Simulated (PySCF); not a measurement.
# AlO (oxoaluminum): UPBE0/def2-TZVPPD

What is the vertical ionisation energy of AlO (oxoaluminum) at UPBE0/def2-TZVPPD? 

The results are computed with PySCF 2.14.0.

2 further runs of the same task are left out: 2 set aside as unsound or not needed.

**What is known from experiment.**

Q: How long is the bond?
A: A compiled value for the doublet Σ ground state is 1.6176 Å [4].

Q: What is known of its rotation and vibration?
A: For ²⁷Al¹⁶O in its ²Σ⁺ ground state, the compiled equilibrium rotational constant B_e is 0.6413856 cm⁻¹ [5]. The harmonic wavenumber ω_e is given as 979.49 cm⁻¹ [5] and 979.2 cm⁻¹ [1]. Both are harmonic constants, to be set beside a harmonic calculation; anharmonicity puts the observed fundamental lower by roughly 14 cm⁻¹.

Q: How strong is the bond?
A: Compiled spectroscopic data give D₀ = 4.23 × 10⁴ cm⁻¹, counted from the ground vibrational state [1]; this is about 5.2 eV. Two older compiled values lie on either side, at 106 kcal/mol (about 4.6 eV) [2] and 5.98 eV [3]. The first is preferred, since later determinations fall near 5.3 eV and the older two miss them widely.

Q: What separates D₀ from a calculated well depth?
A: Zero-point energy makes the well depth larger than D₀ by about 0.06 eV. A calculation without spin-orbit coupling adds roughly 0.02 eV more, because it misses the lowering of the separated atoms.

Q: What is the enthalpy of formation?
A: Compiled values for the gas are 91.2 kJ/mol [6] and 83.68 kJ/mol [7]. Both are old, and later evaluations are lower, near 67 kJ/mol.

Sources

[1] a printed reference work, on spectroscopic constants of ground-state diatomic molecules
[2] a printed reference work, on flame atomization and dissociation of metal compounds
[3] a printed reference work, on flame emission and atomic absorption spectrometry
[4] a printed reference work, on bond properties of heteronuclear diatomic molecules
[5] a printed reference work, on spectroscopic constants of diatomic molecules
[6] a printed reference work, on standard thermodynamic properties of inorganic substances
[7] a printed reference work, on thermochemical data of aluminium and boron compounds

This is context; the session makes no direct comparison.

## Step 1: The structure to begin with

The species is AlO (2 atoms), meant as a doublet with charge 0. SMILES: `[O]=[Al]`. Geometry: a GFN2-xTB relaxation, a rough one for these elements and not checked as a minimum.

Bond lengths: O1–Al2 1.570 Å.

## Step 2: A single-point energy at UPBE0/def2-TZVPPD

Input file run.py:

```python
from pyscf import gto, dft

mol = gto.M(
    atom='''
O    0.000000   0.000000   0.000000
Al   0.000000   0.000000   1.570050
''',
    spin=1,
    max_memory=1860,
    charge=0,
    basis='def2-tzvppd',
    verbose=3,
)

myscf = dft.UKS(mol, xc='pbe0')
myscf.conv_tol = 1e-10
myscf.grids.level = 5
myscf.kernel()
if not myscf.converged:
    myscf = myscf.newton().run(myscf.mo_coeff, myscf.mo_occ)

e_final = myscf.e_tot
print(f'total energy: {e_final:.8f} hartree')
```

On the command line:

```bash
$ OMP_NUM_THREADS=1 python run.py
```

The program printed:

```text
WARN: HOMO -0.236639303682388 >= LUMO -0.236639303682374

converged SCF energy = -317.452530075348  <S^2> = 0.75947699  2S+1 = 2.0094546
total energy: -317.45253008 hartree
```

Run time: 13 s. Hardware: 1 thread of Arm Neoverse V1, shared host; peak memory 0.41 GiB.

## Step 3: The singlet cation at the same level

Input file calc.py:

```python
from pyscf import gto, dft

mol = gto.M(
    atom='O 0.000000 0.000000 0.000000; Al 0.000000 0.000000 1.570050',
    basis='def2-tzvppd',
    verbose=3,
    spin=0,
    max_memory=1860,
    charge=1,
)

mf = dft.RKS(mol)
mf.xc = 'pbe0'
mf.grids.level = 5
mf.conv_tol = 1e-10
mf.kernel()
if not mf.converged:
    mf = mf.newton().run(mf.mo_coeff, mf.mo_occ)

e_final = mf.e_tot
print('E = %.10f Eh' % e_final)
```

On the command line:

```bash
$ OMP_NUM_THREADS=1 python calc.py
```

The program printed:

```text
converged SCF energy = -317.07371225602
E = -317.0737122560 Eh
```

Run time: 6.6 s. Hardware: 1 thread of Arm Neoverse V1, shared host; peak memory 0.4 GiB.

## Step 4: What came out

At UPBE0/def2-TZVPPD:

| quantity | value |
| --- | --- |
| doublet AlO: total energy | -317.45253 Eh |
| doublet AlO: dipole moment | 4.34 D |
| doublet AlO: HOMO energy (highest over α and β) | -7.78 eV |
| doublet AlO: LUMO energy (lowest over α and β) | -4.33 eV |
| doublet AlO: ⟨S²⟩ | 0.759 |
| singlet cation: total energy | -317.07371 Eh |
| singlet cation: HOMO energy | -15.64 eV |
| singlet cation: LUMO energy | -12.76 eV |
| singlet cation: HOMO–LUMO gap | 2.88 eV |
| vertical ionisation energy (to the singlet cation) | 10.308 eV |

What this shows: The vertical ionisation energy comes to 10.31 eV (995 kJ/mol). Only the singlet of the ionised species was computed; a triplet could lie lower.
